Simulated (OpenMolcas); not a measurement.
# GeH3F (fluorogermane), step by step

Wanted: a single-point energy (singlet GeH3F, HF/ANO-RCC-MB), then a single-point energy (singlet GeH3F, CASSCF(10,9)/ANO-RCC-VTZP), then the energy (singlet GeH3F, CASPT2(10,9)/ANO-RCC-VTZP), then a single-point energy (doublet GeH3F+, CASPT2(9,9)/ANO-RCC-VTZP) of FGeH3. 

The calculation is run with OpenMolcas 26.06.

**Experimental background.**

Vibrational spectroscopy of the gas gives all six fundamentals of this C₃ᵥ molecule, here as compiled values. The Ge–H stretches lie at 2120.6 cm⁻¹ (ν₁, a₁) and 2131.8 cm⁻¹ (ν₄, e) [1]. The GeH₃ deformations follow at 859.0 cm⁻¹ (ν₂, a₁) and 874.2 cm⁻¹ (ν₅, e), the Ge–F stretch at 689.1 cm⁻¹ (ν₃, a₁) and the GeH₃ rock at 642.5 cm⁻¹ (ν₆, e) [1]. These are observed fundamentals, so they include anharmonicity. It matters most for the Ge–H stretches, where harmonic wavenumbers lie higher by very roughly 70 cm⁻¹.

Microwave and infrared spectroscopy together give a Ge–F bond length of 1.732 Å in the gas, also a compiled value [2]. Zero-point motion generally makes a bond length derived from rotational constants slightly longer than the equilibrium one, here by perhaps a few thousandths of an ångström.

Photoelectron spectroscopy of the gas gives a compiled vertical ionisation energy of 12.3 eV for the 2e orbital [3]. The label counts valence orbitals only, since an all-electron numbering would also include e orbitals of the germanium core. The matching calculated quantity is the energy difference between cation and neutral molecule, both at the neutral geometry; an adiabatic value would also include the relaxation of the cation.

Sources

[1] a printed reference work, on vibrational frequencies of small polyatomic molecules
[2] a printed reference work, on gas-phase molecular structures, bond lengths and angles
[3] a printed reference work, on photoelectron ionization energies of small inorganic molecules

The runs below aren't set against these values.

**1. The structure to begin with**

GeH3F: 5 atoms, total charge 0, spin state singlet. As SMILES, `[F][GeH3]`. The coordinates come from a PBE0-D4/def2-TZVP relaxation.

Bond lengths: F1–Ge2 1.742 Å, Ge2–H3 1.533 Å, Ge2–H4 1.533 Å, Ge2–H5 1.533 Å. Angles: F1–Ge2–H3 106.2°, F1–Ge2–H4 106.2°, F1–Ge2–H5 106.3°, H3–Ge2–H4 112.5°, H3–Ge2–H5 112.5°, H4–Ge2–H5 112.5°.

**2. A single-point energy at HF/ANO-RCC-MB (DKH2) (run 1)**

File step1.input:

```
* FGeH3 Hartree-Fock
>>> EXPORT MOLCAS_PRINT=2

&GATEWAY
 COORD
 5
 angstrom
 F       -1.046500       0.474300       1.162200
 Ge       0.068200      -0.041600      -0.072800
 H        1.331000      -0.512000       0.658600
 H       -0.627800      -1.178000      -0.831200
 H        0.325100       1.183600      -0.958100
 BASIS=ANO-RCC-MB
 GROUP=NoSym

&SEWARD

&SCF
 PRORBITALS=1 1
```

Launch:

```bash
$ export MOLCAS_MEM=1860
$ pymolcas step1.input > step1.log
```

Standard output:

```text
--- Start Module: gateway ---
[...]
--- Stop Module: gateway /rc=_RC_ALL_IS_WELL_ ---
--- Start Module: seward ---
[...]
      Basis functions           26
--- Stop Module: seward /rc=_RC_ALL_IS_WELL_ ---
[...]
--- Start Module: scf ---
[...]
       Convergence after   8 Iterations
[...]
::    Total SCF energy                              -2198.2209582657
[...]
      Total spin, S                                     0.0000000000
[...]
      Total electronic charge=   44.000000
      Total            charge=   -0.000000
[...]
      Dipole Moment (debye):
      Origin of the operator (angstrom)=   -0.1439    0.0565    0.1622
                   X=  1.5379E+00               Y= -7.1137E-01               Z= -1.7042E+00           Total=  2.4033E+00
      Quadrupole Moment (debye*angstrom):
[...]
--- Stop Module: scf /rc=_RC_ALL_IS_WELL_ ---
[...]
```

Run time: 3 s. Hardware: 1 thread of Arm Neoverse V1, shared host; peak memory 0.42 GiB.

**3. A single-point energy at CASSCF(10,9)/ANO-RCC-VTZP (DKH2, RICD fitting) (run 2)**

File step2.input:

```
* FGeH3 CASSCF

&GATEWAY
  Coord
  5
  angstrom
  F       -1.046500       0.474300       1.162200
  Ge       0.068200      -0.041600      -0.072800
  H        1.331000      -0.512000       0.658600
  H       -0.627800      -1.178000      -0.831200
  H        0.325100       1.183600      -0.958100
  Basis
  ANO-RCC-MB
  Group
  NoSym

&SEWARD

&RASSCF
  FileOrb
  $CurrDir/step1.ScfOrb
  Spin
  1
  Nactel
  10 0 0
  Inactive
  17
  Ras2
  9
  OrbListing
  Nothing
>>> COPY $Project.RunFile RUNFIL1
>>> COPY $Project.RasOrb INPORB

&GATEWAY
  Coord
  5
  angstrom
  F       -1.046500       0.474300       1.162200
  Ge       0.068200      -0.041600      -0.072800
  H        1.331000      -0.512000       0.658600
  H       -0.627800      -1.178000      -0.831200
  H        0.325100       1.183600      -0.958100
  Basis
  ANO-RCC-VTZP
  Group
  NoSym
  RICD

&SEWARD
>>> COPY $Project.RunFile RUNFIL2

&EXPBAS

&RASSCF
  FileOrb
  $Project.ExpOrb
  Spin
  1
  Nactel
  10 0 0
  Inactive
  17
  Ras2
  9
  OrbListing
  Nothing
  OrbAppear
  Compact
```

Launch:

```bash
$ export MOLCAS_MEM=1860
$ pymolcas step2.input > step2.log
```

Standard output:

```text
--- Start Module: gateway ---
[...]
--- Stop Module: gateway /rc=_RC_ALL_IS_WELL_ ---
[...]
      Basis functions           26
[...]
      Number of active orbitals                  9
[...]
      Spin quantum number                      0.0
[...]
      Active orbitals                            9
[...]
      Number of CSFs                          5292
[...]
      Number of root(s) required                 1
[...]
      Convergence after 54 iterations
[...]
      printout of CI-coefficients larger than  0.05 for root  1
      energy=   -2198.288936
      conf/sym  111111111     Coeff  Weight
             1  222220000   0.97029 0.94146
            10  222200020  -0.06327 0.00400
            28  222ud0ud0   0.05425 0.00294
           148  u222d0ud0   0.05110 0.00261
           216  222020002  -0.06555 0.00430
           348  u22d20u0d  -0.05135 0.00264
[...]
      Natural orbitals and occupation numbers for root  1
      sym 1:   1.986845   1.995805   1.965269   1.966255   1.965730   0.026732   0.043273   0.026747   0.023344
      ************************************************************************************************************************
      *                                                    Final results                                                     *
[...]
::    RASSCF root number  1 Total energy:  -2198.28893634
[...]
      Basis functions          115
[...]
--- Start Module: expbas ---
[...]
--- Stop Module: expbas /rc=_RC_ALL_IS_WELL_ ---
--- Start Module: rasscf ---
[...]
      Convergence after 63 iterations
[...]
      Natural orbitals and occupation numbers for root  1
      sym 1:   1.979837   1.983617   1.976075   1.999469   1.982668   0.014463   0.026694   0.019827   0.017350
      ************************************************************************************************************************
      *                                                    Final results                                                     *
[...]
::    RASSCF root number  1 Total energy:  -2198.49735340
[...]
      Total electronic charge=   44.000000
      Total            charge=   -0.000000
[...]
      Dipole Moment (debye):
      Origin of the operator (angstrom)=   -0.1439    0.0565    0.1622
                   X=  1.3982E+00               Y= -7.3017E-01               Z= -1.6371E+00           Total=  2.2734E+00
      Quadrupole Moment (debye*angstrom):
[...]
--- Stop Module: rasscf /rc=_RC_ALL_IS_WELL_ ---
[...]
```

Wall time 59 s (1 thread of Arm Neoverse V1, shared host); peak memory 0.42 GiB.

Run 3 isn't shown in full; the table further down has it.

**4. The doublet cation: the energy at CASPT2(9,9)/ANO-RCC-VTZP (DKH2, RICD fitting, ipea shift 0.25 Eh, pt2 variant SS) (run 4)**

File step4.inp:

```
&GATEWAY
Coord
5
angstrom
F       -1.046500       0.474300       1.162200
Ge       0.068200      -0.041600      -0.072800
H        1.331000      -0.512000       0.658600
H       -0.627800      -1.178000      -0.831200
H        0.325100       1.183600      -0.958100
Basis = ANO-RCC-VTZP
Group = NoSym
RICD
&SEWARD
&RASSCF
FileOrb = $CurrDir/step2.RasOrb
Spin = 2
Nactel = 9 0 0
Inactive = 17
Ras2 = 9
OrbListing = Nothing
OrbAppear = Compact
&CASPT2
Imaginary = 0.2
```

Launch:

```bash
$ export MOLCAS_MEM=1860
$ pymolcas step4.inp > step4.log
```

Standard output:

```text
--- Start Module: gateway ---
[...]
--- Stop Module: gateway /rc=_RC_ALL_IS_WELL_ ---
[...]
      Basis functions          115
[...]
--- Start Module: rasscf ---
[...]
      Number of active orbitals                  9
[...]
      Spin quantum number                      0.5
[...]
      Active orbitals                            9
[...]
      Number of CSFs                          8820
[...]
      Number of root(s) required                 1
[...]
      Convergence after 27 iterations
[...]
      printout of CI-coefficients larger than  0.05 for root  1
      energy=   -2198.074783
      conf/sym  111111111     Coeff  Weight
             5  u22220000   0.98090 0.96216
           169  u22200002  -0.05002 0.00250
           637  u20220200  -0.06589 0.00434
      Natural orbitals and occupation numbers for root  1
      sym 1:   1.002874   1.977926   1.973920   1.990704   1.981128   0.009611   0.025975   0.019395   0.018468
      ************************************************************************************************************************
      *                                                    Final results                                                     *
[...]
::    RASSCF root number  1 Total energy:  -2198.07478276
[...]
      Total electronic charge=   43.000000
      Total            charge=    1.000000
[...]
      Dipole Moment (debye):
      Origin of the operator (angstrom)=   -0.1439    0.0565    0.1622
                   X=  1.5657E+00               Y= -2.5191E+00               Z= -3.6165E+00           Total=  4.6772E+00
      Center of Charge (angstrom)
[...]
--- Stop Module: rasscf /rc=_RC_ALL_IS_WELL_ ---
[...]
--- Start Module: caspt2 ---
[...]
      E2 (Variational):          -0.2094649574
      Total energy:           -2198.2842477158
[...]
      Reference weight:           0.94859
[...]
::    CASPT2 Root  1     Total energy:  -2198.28424772
[...]
--- Stop Module: caspt2 /rc=_RC_ALL_IS_WELL_ ---
[...]
```

Wall time 37 s (1 thread of Arm Neoverse V1, shared host); peak memory 0.27 GiB.

**5. The series**

| run | level | integral approximation | active rule | partner | energy (Eh) | dipole moment (D) of the reference | wall time |
| --- | --- | --- | --- | --- | --- | --- | --- |
| 1 | HF/ANO-RCC-MB (DKH2) | none | – | base | -2198.220958 | 2.40 | 3 s |
| 2 | CASSCF(10,9)/ANO-RCC-VTZP (DKH2, RICD fitting) | RICD | frontier window | base | -2198.497353 | 2.27 | 59 s |
| 3 | CASPT2(10,9)/ANO-RCC-VTZP (DKH2, RICD fitting, ipea shift 0.25 Eh, pt2 variant SS) | RICD | frontier window | base | -2198.745695 | 2.27 | 23 s |
| 4 | CASPT2(9,9)/ANO-RCC-VTZP (DKH2, RICD fitting, ipea shift 0.25 Eh, pt2 variant SS) | RICD | frontier window | cation | -2198.284248 | – | 37 s |

**6. Outcome**

| quantity | value |
| --- | --- |
| doublet cation: total energy | -2198.28425 Eh |
| vertical ionisation energy (to the doublet cation) | 12.557 eV |

The vertical ionisation energy comes to 12.56 eV (290 kcal/mol). In run 1 the basis is minimal, so the values are rough. All runs together took 2 min, the longest 59 s.
